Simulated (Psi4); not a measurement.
# HS (SMILES [SH]) at 3 levels

Aim: a comparison of 3 runs (UHF/3-21G, UHF/def2-SVP, UMP2/pcseg-1) of HS. 

The calculation is run with Psi4 1.11.

7 further runs of the same task are left out: 5 that didn't finish, 2 set aside as unsound or not needed.

**What is known from experiment.**

HS is a diatomic radical with a single S–H σ bond and an unpaired electron in a π orbital that is essentially a sulfur 3p lone-pair orbital. All values here are taken from reference works.

The ground-state bond length is 1.341 Å [9], in line with the usual equilibrium distance. The harmonic frequency of the same state is 2697.0 cm⁻¹ [9]; this is an older value, and later measurements run from about the same figure to some 15 cm⁻¹ above it. The bond dissociation energy D₀ is given as 3.53 eV [8], which is low against the usual value of about 3.6 eV. As a D₀, it is smaller than the well depth of a calculated potential curve by the zero-point energy, about 0.17 eV.

The bond is only weakly polar, with a dipole moment of 0.758 D [7].

Removing an electron from the π shell takes 10.4219 ± 0.0004 eV [4]. Adding one fills that shell and gives closed-shell HS⁻; the electron affinity is listed as 2.319 ± 0.01 eV [5] and as 2.314 eV [6], a difference that lies within the uncertainty of the first.

For the gas-phase enthalpy of formation, the values are 143.0 ± 0.8 kJ/mol at 298 K [3], 138.5 ± 8 kJ/mol at 298 K [2] and 145 ± 20 kJ/mol [1]. They span 6.5 kJ/mol and agree within their uncertainties, the first being much the most tightly bounded.

Sources

[1] a printed reference work, on thermochemical and electrochemical data tables
[2] a printed reference work, on heats of formation of free radicals
[3] a printed reference work, on enthalpies of formation of free radicals
[4] a printed reference work, on ionisation energies of gas-phase atoms and small molecules
[5] a printed reference work, on electron affinities from negative-ion charge transfer reactions
[6] a printed reference work, on electron affinities and ionization of atoms and molecules
[7] a printed reference work, on electric dipole moments of small molecules
[8] a printed reference work, on spectroscopic constants of diatomic molecules
[9] a printed reference work, on ab initio calculations of small molecule properties

This is context; the session makes no direct comparison.

## 1. The structure to begin with

HS: 2 atoms, total charge 0, spin state doublet. SMILES: `[SH]`. The shape is that of a GFN2-xTB optimisation.

Bond lengths: S1–H2 1.330 Å.

## 2. A single-point energy at UHF/3-21G (run 1)

File hs.xyz:

```xyz
2
HS
S      0.568010    -0.185670     0.292090
H     -0.568010     0.185670    -0.292090
```

File run_ase.py:

```python
import numpy as np
from ase.calculators.psi4 import Psi4
from ase.io import read

mol = read('hs.xyz')
calc = Psi4(atoms=mol, method='hf', basis='3-21G', memory='1600MB', num_threads=1, charge=0, multiplicity=2, label='calc', reference='uhf')
calc.psi4.set_options({'puream': True, 'e_convergence': 1e-09, 'd_convergence': 1e-08, 'scf_type': 'pk', 'maxiter': 200})
mol.calc = calc

print(f'energy: {mol.get_potential_energy():.6f} eV')
```

Launch:

```sh
$ python run_ase.py
```

calc.dat:

```text
[...]
  Running in c1 symmetry.
[...]
  Nuclear repulsion =    6.364600578970913
[...]
  Multiplicity = 2
[...]
  Nalpha       = 9
  Nbeta        = 8
[...]
    Number of basis functions: 15
[...]
   @UHF iter   1:  -396.10315535345114   -3.91191e-01   8.40899e-03 ADIIS/DIIS
[...]
   @UHF iter  11:  -396.11809915589214   -1.13687e-13   3.44074e-09 DIIS
[...]
   @S^2 Observed:                7.526093345E-01
[...]
    Orbital Energies [Eh]
    ---------------------
    Alpha Occupied:
       1A    -91.339247     2A     -8.939247     3A     -6.627393
       4A     -6.611307     5A     -6.606413     6A     -0.999799
       7A     -0.547097     8A     -0.464514     9A     -0.409787
    Alpha Virtual:
      10A      0.191963    11A      0.588679    12A      0.656340
      13A      0.672722    14A      0.696291    15A      1.178235
    Beta Occupied:
       1A    -91.329916     2A     -8.929036     3A     -6.604956
[...]
  @UHF Final Energy:  -396.11809915589214
   => Energetics <=
    Nuclear Repulsion Energy =              6.3646005789709132
    One-Electron Energy =                -560.5631138316215356
    Two-Electron Energy =                 158.0804140967584885
    Total Energy =                       -396.1180991558921392
  UHF NO Occupations:
  HONO-2 :    7  A 1.9999153
  HONO-1 :    8  A 1.9988399
[...]
 Multipole Moments:
 ------------------------------------------------------------------------------------
     Multipole            Electronic (a.u.)      Nuclear  (a.u.)        Total (a.u.)
 ------------------------------------------------------------------------------------
 L = 1.  Multiply by 2.5417464519 to convert [e a0] to [Debye]
 Dipole X            :          0.5788708           -1.0315234           -0.4526526
 Dipole Y            :         -0.1892202            0.3371823            0.1479622
 Dipole Z            :          0.2976750           -0.5304443           -0.2327693
 Magnitude           :                                                    0.5300648
[...]
```

On the terminal:

```text
energy: -10778.922507 eV
```

Run time: 1.8 s. Hardware: 1 thread of Intel Xeon Platinum 8259CL at 2.50GHz (Skylake/Cascade Lake), shared host; peak memory 0.19 GiB.

## 3. Energy and gradient at UHF/def2-SVP (run 2)

File run.py:

```python
import numpy as np
from ase.calculators.psi4 import Psi4
from ase import Atoms

atoms = Atoms(['S', 'H'], positions=[
    [0.568010, -0.185670, 0.292090],
    [-0.568010, 0.185670, -0.292090],
])
calc = Psi4(atoms=atoms, method='hf', basis='def2-SVP', memory='1600MB', num_threads=1, charge=0, multiplicity=2, label='calc', reference='uhf')
calc.psi4.set_options({'puream': True, 'e_convergence': 1e-09, 'd_convergence': 1e-08, 'scf_type': 'pk', 'maxiter': 200})
atoms.calc = calc

forces = atoms.get_forces()
print(f'energy: {atoms.get_potential_energy():.6f} eV')
print('forces / eV A^-1')
print(np.round(forces, 5))
```

Launch:

```sh
$ python run.py
```

calc.dat:

```text
[...]
  Running in c1 symmetry.
[...]
  Nuclear repulsion =    6.364600578970913
[...]
  Multiplicity = 2
[...]
  Nalpha       = 9
  Nbeta        = 8
[...]
    Number of basis functions: 23
[...]
   @UHF iter   1:  -397.94363146390089   -4.12926e-01   5.87525e-03 DIIS/ADIIS
[...]
   @UHF iter  12:  -397.96000570450019   -1.70530e-13   1.52614e-09 DIIS
[...]
   @S^2 Observed:                7.582838177E-01
[...]
    Orbital Energies [Eh]
    ---------------------
    Alpha Occupied:
       1A    -91.943642     2A     -8.978195     3A     -6.679739
       4A     -6.661969     5A     -6.658743     6A     -0.979967
       7A     -0.545377     8A     -0.460679     9A     -0.395003
    Alpha Virtual:
      10A      0.173304    11A      0.477641    12A      0.571085
      13A      0.808025    14A      0.852305    15A      0.871529
      16A      0.873014    17A      0.877573    18A      0.926169
      19A      0.983241    20A      1.277191    21A      1.812421
      22A      1.827925    23A      2.506310
[...]
  @UHF Final Energy:  -397.96000570450019
   => Energetics <=
    Nuclear Repulsion Energy =              6.3646005789709132
    One-Electron Energy =                -562.7061510992652984
    Two-Electron Energy =                 158.3815448157942001
    Total Energy =                       -397.9600057045001904
  UHF NO Occupations:
  HONO-2 :    7  A 1.9997923
  HONO-1 :    8  A 1.9960982
[...]
 Multipole Moments:
 ------------------------------------------------------------------------------------
     Multipole            Electronic (a.u.)      Nuclear  (a.u.)        Total (a.u.)
 ------------------------------------------------------------------------------------
 L = 1.  Multiply by 2.5417464519 to convert [e a0] to [Debye]
 Dipole X            :          0.6738208           -1.0315234           -0.3577025
 Dipole Y            :         -0.2202572            0.3371823            0.1169251
 Dipole Z            :          0.3465015           -0.5304443           -0.1839428
 Magnitude           :                                                    0.4188765
[...]
  -Total Gradient:
     Atom            X                  Y                   Z
    ------   -----------------  -----------------  -----------------
       1       -0.003845215383     0.001256916498    -0.001977340119
       2        0.003845215383    -0.001256916498     0.001977340119
[...]
```

The script printed:

```text
energy: -10829.043337 eV
forces / eV A^-1
[[ 0.19773 -0.06463  0.10168]
 [-0.19773  0.06463 -0.10168]]
```

Run time: 1.9 s. Hardware: 1 thread of Intel Xeon Platinum 8259CL at 2.50GHz (Skylake/Cascade Lake), shared host; peak memory 0.2 GiB.

## 4. The energy at UMP2/pcseg-1 (run 3)

File job.dat:

```
memory 1.6 GB

molecule molecule1 {
  0 2
  S      0.568010    -0.185670     0.292090
  H     -0.568010     0.185670    -0.292090
  symmetry c1
  no_reorient
  no_com
}

set reference uhf
set puream true
set e_convergence 1e-09
set d_convergence 1e-08
set scf_type pk
set num_frozen_docc 5
set mp2_type conv
set maxiter 200

energy('mp2/pcseg-1')
```

Launch:

```sh
$ psi4 -n 1 job.dat job.out
```

job.out:

```text
[...]
  Running in c1 symmetry.
[...]
  Nuclear repulsion =    6.364600578970912
[...]
  Multiplicity = 2
[...]
  Nalpha       = 9
  Nbeta        = 8
[...]
    Number of basis functions: 23
[...]
   @UHF iter   1:  -398.03970403888007   -4.10504e-01   5.76737e-03 ADIIS/DIIS
[...]
   @UHF iter  12:  -398.05646740655033   -7.95808e-13   5.67152e-09 DIIS
[...]
   @S^2 Observed:                7.584933945E-01
[...]
    Orbital Energies [Eh]
    ---------------------
    Alpha Occupied:
       1A    -91.958260     2A     -8.976256     3A     -6.683828
       4A     -6.665283     5A     -6.662087     6A     -0.988844
       7A     -0.555466     8A     -0.469532     9A     -0.403518
    Alpha Virtual:
      10A      0.136398    11A      0.370247    12A      0.406436
      13A      0.441966    14A      0.500856    15A      0.673356
      16A      0.815770    17A      0.861199    18A      0.862293
      19A      0.863681    20A      1.228277    21A      2.178444
      22A      2.190195    23A      2.867837
[...]
  @UHF Final Energy:  -398.05646740655033
   => Energetics <=
    Nuclear Repulsion Energy =              6.3646005789709124
    One-Electron Energy =                -562.7976333224075915
    Two-Electron Energy =                 158.3765653368863582
    Total Energy =                       -398.0564674065503254
  UHF NO Occupations:
  HONO-2 :    7  A 1.9998043
  HONO-1 :    8  A 1.9960731
[...]
 Multipole Moments:
 ------------------------------------------------------------------------------------
     Multipole            Electronic (a.u.)      Nuclear  (a.u.)        Total (a.u.)
 ------------------------------------------------------------------------------------
 L = 1.  Multiply by 2.5417464519 to convert [e a0] to [Debye]
 Dipole X            :        -16.4758801           16.1007500           -0.3751300
 Dipole Y            :          5.3856035           -5.2629817            0.1226218
 Dipole Z            :         -8.4724561            8.2795516           -0.1929046
 Magnitude           :                                                    0.4392844
[...]
	SCS-MP2 Total Energy (a.u.)        :  -398.16460977939062
	SOS-MP2 Total Energy (a.u.)        :  -398.15686391296242
	SCSN-MP2 Total Energy (a.u.)       :  -398.09736558129100
[...]
	SOS-PI-MP2 Total Energy (a.u.)     :  -398.17359666403109
[...]
	MP2 Total Energy (a.u.)            :  -398.16336876117822
[...]
```

Run time: 1.9 s. Hardware: 1 thread of Intel Xeon Platinum 8259CL at 2.50GHz (Skylake/Cascade Lake), shared host; peak memory 0.19 GiB.

## 5. The series

```csv
run,level,task,frozen core orbitals,energy (Eh),dipole moment (D),HOMO energy (eV),LUMO energy (eV),wall time
1,UHF/3-21G,energy,0,-396.118099,1.35,-10.30,0.03,1.8 s
2,UHF/def2-SVP,gradient,0,-397.960006,1.06,-10.11,0.68,1.9 s
3,UMP2/pcseg-1,energy,5,-398.163369,–,-10.30,0.00,1.9 s
```

## 6. Summary of results

| quantity | value |
| --- | --- |
| run 3: total energy | -398.16337 Eh |
| run 3: HOMO energy (Hartree–Fock orbitals) (highest over α and β) | -10.30 eV |
| run 3: LUMO energy (Hartree–Fock orbitals) (lowest over α and β) | 0.00 eV |
| run 3: correlation energy (5 core orbitals frozen) | -106.9 mEh |
| run 3: ⟨S²⟩ of the reference determinant | 0.758 |

All runs together took 5.5 s, the longest 1.9 s.
